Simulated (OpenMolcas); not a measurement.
# HS (SMILES [SH]): levels of theory compared

Aim: a comparison of 6 runs (UHF/pcseg-0, UM06-2X/pcseg-0, UPBE0/pcseg-0, USVWN5/pcseg-0, ROMP2/pcseg-0, ROCCSD(T)/pcseg-0) of HS. 

Program for the calculation: OpenMolcas 26.06.

1 further run of the same task is left out (set aside as unsound or not needed).

**Experimental background.**

HS is a diatomic radical with a single S–H σ bond and an unpaired electron in a π orbital that is essentially a sulfur 3p lone-pair orbital. All values here are taken from reference works.

The ground-state bond length is 1.341 Å [9], in line with the usual equilibrium distance. The harmonic frequency of the same state is 2697.0 cm⁻¹ [9]; this is an older value, and later measurements run from about the same figure to some 15 cm⁻¹ above it. The bond dissociation energy D₀ is given as 3.53 eV [8], which is low against the usual value of about 3.6 eV. As a D₀, it is smaller than the well depth of a calculated potential curve by the zero-point energy, about 0.17 eV.

The bond is only weakly polar, with a dipole moment of 0.758 D [7].

Removing an electron from the π shell takes 10.4219 ± 0.0004 eV [4]. Adding one fills that shell and gives closed-shell HS⁻; the electron affinity is listed as 2.319 ± 0.01 eV [5] and as 2.314 eV [6], a difference that lies within the uncertainty of the first.

For the gas-phase enthalpy of formation, the values are 143.0 ± 0.8 kJ/mol at 298 K [3], 138.5 ± 8 kJ/mol at 298 K [2] and 145 ± 20 kJ/mol [1]. They span 6.5 kJ/mol and agree within their uncertainties, the first being much the most tightly bounded.

Sources

[1] a printed reference work, on thermochemical and electrochemical data tables
[2] a printed reference work, on heats of formation of free radicals
[3] a printed reference work, on enthalpies of formation of free radicals
[4] a printed reference work, on ionisation energies of gas-phase atoms and small molecules
[5] a printed reference work, on electron affinities from negative-ion charge transfer reactions
[6] a printed reference work, on electron affinities and ionization of atoms and molecules
[7] a printed reference work, on electric dipole moments of small molecules
[8] a printed reference work, on spectroscopic constants of diatomic molecules
[9] a printed reference work, on ab initio calculations of small molecule properties

The runs below aren't set against these values.

## (1) The system as given

The species is HS (2 atoms), meant as a doublet with charge 0. SMILES: `[SH]`. The S1–H2 distance was set to 1.995 Å, away from the relaxed value.

Bond lengths: S1–H2 1.995 Å.

## (2) The energy at UHF/pcseg-0 (run 1)

File calc.inp:

```
* HS Hartree-Fock

&GATEWAY
 BasLib
 $CurrDir
 Coord
 2
 angstrom
 S        1.136061      -0.371353       0.584201
 H       -0.568010       0.185670      -0.292090
 Basis
 pcseg-0
 Group
 NoSym

&SEWARD

&SCF
 UHF
 Spin
 2
 Thresholds
 1e-10 1e-07 1e-07 1e-05
 PrOrbitals
 1 1
```

The basis set pcseg-0 is read from a file made from the Basis Set Exchange's data (not shown).

The run is started by

```sh
$ export MOLCAS_MEM=1860
$ pymolcas calc.inp > calc.log
```

What it wrote:

```text
--- Start Module: gateway ---
[...]
--- Stop Module: gateway /rc=_RC_ALL_IS_WELL_ ---
--- Start Module: seward ---
[...]
      Basis functions           15
--- Stop Module: seward /rc=_RC_ALL_IS_WELL_ ---
--- Start Module: scf ---
[...]
       Convergence after  30 Iterations
[...]
::    Total SCF energy                               -397.5207808297
[...]
      Total spin, S                                     0.7405981484
[...]
      Total electronic charge=   17.000000
      Total            charge=   -0.000000
[...]
      Dipole Moment (debye):
      Origin of the operator (angstrom)=    1.0840   -0.3543    0.5574
                   X= -4.1228E-01               Y=  1.3476E-01               Z= -2.1201E-01           Total=  4.8278E-01
      Quadrupole Moment (debye*angstrom):
[...]
--- Stop Module: scf /rc=_RC_ALL_IS_WELL_ ---
[...]
```

It took 1.7 s on 1 thread of Arm Neoverse V2, shared host; peak memory 0.37 GiB.

## (3) A single-point energy at UM06-2X/pcseg-0 (run 2)

File calc.inp:

```
>>> EXPORT MOLCAS_PRINT=2

&gateway
  baslib = $CurrDir
  coord
  2
  angstrom
  S        1.136061      -0.371353       0.584201
  H       -0.568010       0.185670      -0.292090
  basis = pcseg-0
  group = NoSym

&seward
  gridinput
  Grid=UltraFine
  End of Grid

&scf
  uhf
  spin = 2
  ksdft = M062X
  thresholds = 1e-10 1e-07 1e-07 1e-05
  prorbitals = 1 1
```

The basis set pcseg-0 is read from a file made from the Basis Set Exchange's data (not shown).

The run is started by

```sh
$ export MOLCAS_MEM=1860
$ pymolcas calc.inp > calc.log
```

What it wrote:

```text
--- Start Module: gateway ---
[...]
--- Stop Module: gateway /rc=_RC_ALL_IS_WELL_ ---
--- Start Module: seward ---
[...]
      Basis functions           15
--- Stop Module: seward /rc=_RC_ALL_IS_WELL_ ---
--- Start Module: scf ---
[...]
       Convergence after  37 Iterations
[...]
::    Total KS-DFT energy                            -398.1770897855
[...]
      Total spin, S                                     0.5288563479
[...]
      Total electronic charge=   17.000000
      Total            charge=   -0.000000
[...]
      Dipole Moment (debye):
      Origin of the operator (angstrom)=    1.0840   -0.3543    0.5574
                   X= -7.6931E-01               Y=  2.5147E-01               Z= -3.9561E-01           Total=  9.0088E-01
      Quadrupole Moment (debye*angstrom):
[...]
--- Stop Module: scf /rc=_RC_ALL_IS_WELL_ ---
[...]
```

Run time: 7.8 s. Hardware: 1 thread of Arm Neoverse V2, shared host; peak memory 0.37 GiB.

## (4) A single-point energy at UPBE0/pcseg-0 (run 3)

File calc.inp:

```
* HS Kohn-Sham DFT
&GATEWAY
BASLIB
$CurrDir
COORD
2
angstrom
S        1.136061      -0.371353       0.584201
H       -0.568010       0.185670      -0.292090
BASIS
pcseg-0
GROUP
NoSym
&SEWARD
GRIDINPUT
Grid=UltraFine
End of Grid
&SCF
UHF
SPIN
2
KSDFT
PBE0
THRESHOLDS
1e-10 1e-07 1e-07 1e-05
PRORBITALS
1 1
```

The basis set pcseg-0 is read from a file made from the Basis Set Exchange's data (not shown).

The run is started by

```sh
$ export MOLCAS_MEM=1860
$ pymolcas calc.inp > calc.log
```

What it wrote:

```text
--- Start Module: gateway ---
[...]
--- Stop Module: gateway /rc=_RC_ALL_IS_WELL_ ---
--- Start Module: seward ---
[...]
      Basis functions           15
--- Stop Module: seward /rc=_RC_ALL_IS_WELL_ ---
--- Start Module: scf ---
[...]
       Convergence after  13 Iterations
[...]
::    Total KS-DFT energy                            -398.0534583075
[...]
      Total spin, S                                     0.5264226024
[...]
      Total electronic charge=   17.000000
      Total            charge=   -0.000000
[...]
      Dipole Moment (debye):
      Origin of the operator (angstrom)=    1.0840   -0.3543    0.5574
                   X= -7.8376E-01               Y=  2.5619E-01               Z= -4.0304E-01           Total=  9.1780E-01
      Quadrupole Moment (debye*angstrom):
[...]
--- Stop Module: scf /rc=_RC_ALL_IS_WELL_ ---
[...]
```

Run time: 2.9 s. Hardware: 1 thread of Arm Neoverse V2, shared host; peak memory 0.37 GiB.

Runs 4 to 5 aren't shown in full; the table further down has their settings and results.

## (5) A single-point energy at ROCCSD(T)/pcseg-0 (run 6)

File calc.inp:

```
* HS CCSD(T)
&GATEWAY
BASLIB
$CurrDir
COORD
2
angstrom
S        1.136061      -0.371353       0.584201
H       -0.568010       0.185670      -0.292090
BASIS
pcseg-0
GROUP
NoSym
&SEWARD
&SCF
UHF
SPIN
2
THRESHOLDS
1e-10 1e-07 1e-07 1e-05
PRORBITALS
1 1
&RASSCF
FILEORB
$Project.UnaOrb
SPIN
2
NACTEL
1 0 0
INACTIVE
8
RAS2
1
OUTORBITALS
Canonical
ORBLISTING
Nothing
&MOTRA
JOBIPH
FROZEN
5
&CCSDT
CCT
TRIPLES
3
ITERATIONS
80
ACCURACY
1e-08
EXTRAPOLATION
5 4
```

The basis set pcseg-0 is read from a file made from the Basis Set Exchange's data (not shown).

The run is started by

```sh
$ export MOLCAS_MEM=1860
$ pymolcas calc.inp > calc.log
```

What it wrote:

```text
--- Start Module: gateway ---
[...]
--- Stop Module: gateway /rc=_RC_ALL_IS_WELL_ ---
[...]
      Basis functions           15
[...]
       Convergence after  30 Iterations
[...]
::    Total SCF energy                               -397.5207808297
[...]
      Total spin, S                                     0.7405981484
[...]
      Number of active orbitals                  1
[...]
      Spin quantum number                      0.5
[...]
      Active orbitals                            1
[...]
      Number of CSFs                             1
[...]
      Number of root(s) required                 1
[...]
      Convergence after  9 iterations
[...]
      printout of CI-coefficients larger than  0.05 for root  1
      energy=    -397.501096
      conf/sym  1     Coeff  Weight
             1  u   1.00000 1.00000
      Natural orbitals and occupation numbers for root  1
      sym 1:   1.000000
      ************************************************************************************************************************
      *                                                    Final results                                                     *
[...]
::    RASSCF root number  1 Total energy:   -397.50109601
[...]
      Total electronic charge=   17.000000
      Total            charge=   -0.000000
[...]
      Dipole Moment (debye):
      Origin of the operator (angstrom)=    1.0840   -0.3543    0.5574
                   X= -7.1344E-01               Y=  2.3321E-01               Z= -3.6687E-01           Total=  8.3545E-01
      Quadrupole Moment (debye*angstrom):
[...]
--- Start Module: motra ---
[...]
      *** WARNING: Default frozen orbitals is overwritten by user input.
      *** Default values:   5
[...]
--- Stop Module: motra /rc=_RC_ALL_IS_WELL_ ---
--- Start Module: ccsdt ---
[...]
      Convergence after                    21  Iterations
      Total energy (diff) :    -397.57715508      -0.00000000
[...]
 METHOD                       : CCSD+T(CCSD)+<T3(1)WT1>+<T3(1)UT2> = CCSD(T)
[...]
       CCSD     =      -397.5771550845534
[...]
--- Stop Module: ccsdt /rc=_RC_ALL_IS_WELL_ ---
[...]
```

It took 2.4 s on 1 thread of Arm Neoverse V2, shared host; peak memory 0.37 GiB.

## (6) All runs side by side

| run | level | integration grid | frozen core orbitals | energy (Eh) | dipole moment (D) | HOMO energy (eV) | LUMO energy (eV) | wall time |
| --- | --- | --- | --- | --- | --- | --- | --- | --- |
| 1 | UHF/pcseg-0 | – | – | -397.520781 | 0.48 | -10.09 | 0.51 | 1.7 s |
| 2 | UM06-2X/pcseg-0 | UltraFine | – | -398.177090 | 0.90 | -8.33 | -3.26 | 7.8 s |
| 3 | UPBE0/pcseg-0 | UltraFine | – | -398.053458 | 0.92 | -7.17 | -4.37 | 2.9 s |
| 4 | USVWN5/pcseg-0 | UltraFine | – | -396.827506 | 0.98 | -5.96 | -5.73 | 2.5 s |
| 5 | ROMP2/pcseg-0 | – | 5 | -397.554822 | – | – | – | 2.3 s |
| 6 | ROCCSD(T)/pcseg-0 | – | 5 | -397.578185 | – | – | – | 2.4 s |

## (7) Results

| quantity | value |
| --- | --- |
| run 6: total energy | -397.57819 Eh |
| run 6: (T) correction | -1.03 mEh |

Over runs 1, 2, 3, 4 the dipole moment (its size) runs from 0.48 D (UHF/pcseg-0) to 0.98 D (USVWN5/pcseg-0). Totals of different functionals can't be ranked against each other. Spin contamination of the reference: run 1 ⟨S²⟩ = 1.29. All runs together took 20 s, the longest 7.8 s.
